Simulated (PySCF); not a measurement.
# A workflow on PF3 (phosphorus trifluoride)

Wanted: a series of 19 runs (PBE0-D4/def2-TZVP, MP2/def2-TZVPP, RI-MP2/def2-QZVPP, PBE-D4/def2-TZVPP, r2SCAN-D4/def2-TZVPP, B3LYP-D4/def2-TZVPP, PBE0-D4/def2-TZVPP, wB97M-V/def2-TZVPP, and more) of F3P. 

The calculation is run with PySCF 2.14.0.

1 further run of the same task is left out (for a faulty analytic Hessian).

**What is known from experiment.**

These values describe the free PF₃ molecule in the gas phase, a pyramidal symmetric top, and all come from reference works. The rotational constant for the axes perpendicular to the symmetry axis (A = B) is 7819.9 MHz, compiled from rotational spectroscopy [5]. Another compilation gives 0.260847 cm⁻¹ [4], which on conversion agrees to about 0.1 MHz.

All four fundamentals appear in two compilations each. The symmetric stretch ν₁ (A₁) is put at 893.2 cm⁻¹ [2] and 892 cm⁻¹ [3], and the symmetric bend ν₂ (A₁) at 486.5 cm⁻¹ [2] and 487 cm⁻¹ [3]. The degenerate stretch ν₃ (E) is put at 858.4 cm⁻¹ [2] and 860 cm⁻¹ [1], and the degenerate bend ν₄ (E) at 345.6 cm⁻¹ [2] and 344 cm⁻¹ [1]. Within each pair the difference is below 2 cm⁻¹. Because these are observed fundamentals, harmonic wavenumbers calculated for the static molecule should lie higher, by roughly 10 cm⁻¹ for the stretches.

The dipole moment is given as 1.03 D [9] and 1.0 D [7]. For the geometry, one work gives a P–F length of 157 pm and an F–P–F angle of 97.7° [6]. Another gives a length of 1.56 Å, from gas electron diffraction or microwave work [8].

The first ionisation energy is 12.30 eV [13]. This matches the vertical energy usually reported for PF₃; the adiabatic energy is lower. The electron affinity is given as −1 eV [13], the negative sign meaning that the anion lies above the neutral molecule and a free electron.

The enthalpy of formation is less settled. The standard value for the gas is given as −958.4 kJ/mol [10], whereas other compilations have about −919 kJ/mol. A value of −944.8 kJ/mol, derived from the reaction of CaF₂ with PCl₃ [12], is 13.6 kJ/mol less negative than the first. An older value for the ideal gas, formed from the elements at 0 K, is −224.0 ± 0.9 kcal/mol [11]. Any comparison must use the same reference form of phosphorus, since red phosphorus lies below white by roughly 18 kJ/mol per mole of atoms.

Three geometric values are doubtful. A P–F length of 1.54 Å [7] is an old value and is short against the usual 1.57 Å. The accompanying F–P–F angle of 104° [7] is also old and is clearly too wide, the usual angle being about 97.8°. An angle of 96.9°, from gas electron diffraction or microwave work [8], is much closer but still slightly low, and later gas-phase work favours the larger angle.

Sources

[1] a printed reference work, on vibrational frequencies and rotational constants of small molecules
[2] a printed reference work, on vibrational frequencies of pyramidal inorganic molecules and ions
[3] a printed reference work, on rotational constants, vibrational frequencies and rotation barriers of molecules
[4] a printed reference work, on rotational constants and geometries of four-atomic molecules
[5] a printed reference work, on rotational energy levels of symmetric rotor molecules
[6] a printed reference work, on bonding and geometry of period 3 fluorides
[7] a printed reference work, on dipole moments and bond data of small molecules
[8] a printed reference work, on shapes of AB3 molecules and bond angles
[9] a printed reference work, on dielectric and dipole properties of inorganic substances
[10] a printed reference work, on standard thermodynamic properties of inorganic substances
[11] a printed reference work, on enthalpies of formation of small gas molecules
[12] a printed reference work, on thermochemistry and electrode potentials of phosphorus compounds
[13] a printed reference work, on absolute electronegativity and hardness of atoms and ligands

The runs below aren't set against these values.

**1. The molecule**

The species is PF3 (4 atoms), meant as a singlet with charge 0. As SMILES, `FP(F)F`. All atoms were displaced at random from a relaxed shape. The run starts from this shape.

Bond lengths: F1–P2 1.525 Å, P2–F3 1.532 Å, P2–F4 1.572 Å. Angles: F1–P2–F3 98.9°, F1–P2–F4 99.1°, F3–P2–F4 93.0°.

**2. A geometry optimisation at PBE0-D4/def2-TZVP (density fitting with def2-universal-jkfit) (run 1)**

start.xyz reads:

```xyz
4

F      0.810255    -0.673154     0.882600
P     -0.276040     0.279616     0.394491
F     -1.011371    -0.666681    -0.559689
F      0.511189     0.978444    -0.773613
```

input.py reads:

```python
from pyscf import gto, dft
from pyscf.geomopt.geometric_solver import kernel as optimise

mol = gto.M(
    atom='start.xyz',
    charge=0,
    verbose=3,
    max_memory=1860,
    basis='def2-tzvp',
)

ks = dft.RKS(mol, xc='pbe0')
ks = ks.density_fit(auxbasis='def2-universal-jkfit')
ks.grids.level = 4
ks.max_cycle = 100
ks.conv_tol = 1e-09
ks.disp = 'd4'
converged, mol_eq = optimise(ks, maxsteps=100)
print('converged:', converged)
print(mol_eq.tostring())

ks.reset(mol_eq)
mol = mol_eq
ks.kernel()
e_tot = ks.e_tot
print('E(%s) = %.9f' % ('PBE0', e_tot))
```

Launch:

```
$ OMP_NUM_THREADS=1 python input.py
```

Output:

```text
maxiter                   100
[... 21 lines left out ...]
> Convergence Criteria:
[... 16 lines left out ...]
WARN: Mole.unit (angstrom) is changed to Bohr
[... 10 lines left out ...]
Step    0 : Gradient = 3.277e-02/4.119e-02 (rms/max) Energy = -640.7259496903
[... 28 lines left out ...]
converged SCF energy = -640.729670134633
[... 37 lines left out ...]
converged SCF energy = -640.72980536335
[... 29 lines left out ...]
Converged! =D
[... 1 line left out ...]
converged: True
F           0.83098800       -0.67586675        0.87673355
P          -0.28909003        0.30295562        0.36961071
F          -1.05236434       -0.71616249       -0.55176682
F           0.54920327        1.01119477       -0.75537336
converged SCF energy = -640.729805962408
E(PBE0) = -640.729805962
```

Wall time 1.8 min (1 thread of Arm Neoverse V1, shared host); peak memory 1.2 GiB.

Steps, from the record of the run:

| step | energy from the first frame kept (eV) | largest force (eV/Å) |
| --- | --- | --- |
| 0 | 0.0000 | 2.1182 |
| 1 | -0.0832 | 1.2223 |
| 2 | -0.1012 | 0.2391 |
| 3 | -0.1048 | 0.0814 |
| 4 | -0.1049 | 0.0322 |
| 5 | -0.1049 | 0.0024 |

After the run. Bond lengths: F1–P2 1.572 Å, P2–F3 1.572 Å, P2–F4 1.572 Å. Angles: F1–P2–F3 97.6°, F1–P2–F4 97.6°, F3–P2–F4 97.6°.

**3. The energy at MP2/def2-TZVPP (run 3)**

start.xyz reads:

```xyz
4
F3P
F      0.830988    -0.675867     0.876734
P     -0.289090     0.302956     0.369611
F     -1.052364    -0.716162    -0.551767
F      0.549203     1.011195    -0.755373
```

run.py reads:

```python
# FP(F)F
from pyscf import gto, scf, mp

system = gto.M(
    atom='start.xyz',
    max_memory=1860,
    basis='def2-tzvpp',
    verbose=3,
)

mf = scf.RHF(system)
mf.conv_tol = 1e-10
mf.kernel()
if not mf.converged:
    mf = mf.newton().run(mf.mo_coeff, mf.mo_occ)

pt = mp.MP2(mf, frozen=8).run()
e_tot = pt.e_tot
print('E(%s) = %.9f' % ('MP2', e_tot))
```

Launch:

```
$ OMP_NUM_THREADS=1 python run.py
```

Output:

```text
converged SCF energy = -639.318445202323
E(RMP2) = -640.206627979638  E_corr = -0.888182777314999
E(SCS-RMP2) = -640.182458212679  E_corr = -0.864013010355767
E(MP2) = -640.206627980
```

Wall time 6.6 s (1 thread of Arm Neoverse V1, shared host); peak memory 0.55 GiB.

Runs 4 to 9 aren't shown in full; the table further down has their settings and results.

**4. The energy at B2PLYP/def2-TZVPP (run 10)**

input.py reads:

```python
from pyscf import gto, dft, mp

molecule = gto.M(
    atom='''
F      1.570340    -1.277204     1.656787
P     -0.546301     0.572504     0.698464
F     -1.988680    -1.353350    -1.042689
F      1.037843     1.910882    -1.427448
''',
    max_memory=1860,
    charge=0,
    verbose=3,
    basis='def2-tzvpp',
    spin=0,
    unit='bohr',
)

mf = dft.RKS(molecule)
mf.xc = '0.53*HF + 0.47*B88, 0.73*LYP'
mf.grids.level = 5
mf.conv_tol = 1e-10
mf.kernel()
if not mf.converged:
    mf = mf.newton().run(mf.mo_coeff, mf.mo_occ)

pt = mp.MP2(mf, frozen=8).run()
energy = mf.e_tot + 0.27 * pt.e_corr
print('PT2 part  %.8f' % (0.27 * pt.e_corr))
print('Final energy', energy)
```

Launch:

```
$ OMP_NUM_THREADS=1 python input.py
```

Output:

```text
converged SCF energy = -640.583318894419
E(RMP2) = -641.640563635139  E_corr = -1.0572447407201
E(SCS-RMP2) = -641.608732734636  E_corr = -1.02541384021733
PT2 part  -0.28545608
Final energy -640.8687749744133
```

Run time: 23 s. Hardware: 1 thread of Arm Neoverse V1, shared host; peak memory 0.81 GiB.

Runs 11 to 19 aren't shown in full; the table further down has their settings and results.

**5. The doublet cation: the energy at UB3LYP/6-31G(d) (spherical functions) (run 20)**

job.py reads:

```python
from pyscf import gto, dft

system = gto.M(
    atom='''
F      1.570340    -1.277204     1.656787
P     -0.546301     0.572504     0.698464
F     -1.988680    -1.353350    -1.042689
F      1.037843     1.910882    -1.427448
''',
    max_memory=1860,
    unit='bohr',
    charge=1,
    verbose=3,
    spin=1,
    basis='6-31g*',
)

calc0 = dft.UKS(system, xc='b3lyp')
calc0.conv_tol = 1e-10
calc0.grids.level = 5
calc0.kernel()
if not calc0.converged:
    calc0 = calc0.newton().run(calc0.mo_coeff, calc0.mo_occ)

e_final = calc0.e_tot
print('Final energy', e_final)
```

Launch:

```
$ OMP_NUM_THREADS=1 python job.py
```

Output:

```text
WARN: HOMO -0.314959804359818 >= LUMO -0.314959804359823

converged SCF energy = -640.514926923137  <S^2> = 0.75305991  2S+1 = 2.0030576
Final energy -640.514926923137
```

Wall time 15 s (1 thread of Arm Neoverse V1, shared host); peak memory 0.33 GiB.

**6. All runs side by side**

| run | level | task | integral approximation | partner | energy (Eh) | dipole moment (D) of the reference | HOMO energy (eV) | LUMO energy (eV) | wall time |
| --- | --- | --- | --- | --- | --- | --- | --- | --- | --- |
| 1 | PBE0-D4/def2-TZVP (density fitting with def2-universal-jkfit) | optimise | def2-universal-jkfit | base | -640.729806 | 0.98 | -9.16 | -0.15 | 1.8 min |
| 3 | MP2/def2-TZVPP | energy | none | base | -640.206628 | 1.26 | -12.65 | 3.41 | 6.6 s |
| 4 | RI-MP2/def2-QZVPP (density fitting with def2-universal-jkfit) | energy | def2-universal-jkfit | base | -640.322145 | 1.22 | -12.67 | 3.04 | 5.1 s |
| 5 | PBE-D4/def2-TZVPP | energy | none | base | -640.708459 | 0.84 | -7.70 | -1.11 | 21 s |
| 6 | r2SCAN-D4/def2-TZVPP | energy | none | base | -640.996494 | 0.85 | -8.02 | -0.83 | 49 s |
| 7 | B3LYP-D4/def2-TZVPP | energy | none | base | -641.163232 | 1.05 | -8.98 | -0.43 | 24 s |
| 8 | PBE0-D4/def2-TZVPP | energy | none | base | -640.730110 | 0.98 | -9.17 | -0.15 | 23 s |
| 9 | wB97M-V/def2-TZVPP | energy | none | base | -641.062703 | 1.07 | -11.46 | 1.94 | 87 s |
| 10 | B2PLYP/def2-TZVPP | energy | none | base | -640.868775 | 1.17 | -10.51 | 1.16 | 23 s |
| 11 | SVWN5/def2-TZVPP | energy | none | base | -638.015012 | 0.89 | -7.89 | -1.38 | 14 s |
| 12 | M06-2X/def2-TZVPP | energy | none | base | -641.024373 | 1.15 | -10.53 | 0.73 | 50 s |
| 13 | B3LYP/6-31G* (spherical functions) | energy | none | base | -640.949429 | 0.97 | -8.63 | 0.15 | 8.4 s |
| 14 | HF/STO-3G | energy | none | base | -631.020714 | 1.26 | -8.34 | 11.85 | 0.69 s |
| 15 | UMP2/def2-TZVPP | energy | none | cation | -639.766710 | – | -23.81 | -10.32 | 14 s |
| 16 | UPBE-D4/def2-TZVPP | energy | none | cation | -640.279085 | – | -17.23 | -15.53 | 46 s |
| 17 | UB3LYP-D4/def2-TZVPP | energy | none | cation | -640.719352 | – | -18.72 | -15.09 | 46 s |
| 18 | UPBE0-D4/def2-TZVPP | energy | none | cation | -640.290481 | – | -19.05 | -14.62 | 45 s |
| 19 | U-wB97M-V/def2-TZVPP (density fitting with def2-universal-jkfit) | energy | def2-universal-jkfit | cation | -640.618225 | – | -21.07 | -12.63 | 1.7 min |
| 20 | UB3LYP/6-31G* (spherical functions) | energy | none | cation | -640.514927 | – | -18.48 | -14.97 | 15 s |

**7. Summary of results**

```
                                                               quantity          value
                                   doublet cation, run 20: total energy  -640.51493 Eh
             doublet cation, run 20: HOMO energy (highest over α and β)      -18.48 eV
              doublet cation, run 20: LUMO energy (lowest over α and β)      -14.97 eV
                                           doublet cation, run 20: ⟨S²⟩          0.753
     vertical ionisation energy (to the doublet cation), MP2/def2-TZVPP      11.971 eV
  vertical ionisation energy (to the doublet cation), PBE-D4/def2-TZVPP      11.684 eV
vertical ionisation energy (to the doublet cation), B3LYP-D4/def2-TZVPP      12.079 eV
 vertical ionisation energy (to the doublet cation), PBE0-D4/def2-TZVPP      11.963 eV
       vertical ionisation energy (to the doublet cation), B3LYP/6-31G*      11.823 eV
```

At MP2/def2-TZVPP: removing an electron at fixed nuclei costs 11.97 eV (1155 kJ/mol). At PBE-D4/def2-TZVPP: the vertical ionisation energy comes to 11.68 eV (1127 kJ/mol). The negative HOMO energy of the first species, 7.70 eV, lies 3.98 eV below that difference. At B3LYP-D4/def2-TZVPP: the vertical ionisation energy comes to 12.08 eV (1165 kJ/mol). −ε(HOMO) before ionisation, 8.98 eV, is 3.10 eV below this ionisation energy. At PBE0-D4/def2-TZVPP: the vertical ionisation energy comes to 11.96 eV (276 kcal/mol). Totals of different functionals can't be ranked against each other. In run 14 the basis is minimal, so the values are rough. All runs together took 11 min, the longest 1.8 min.
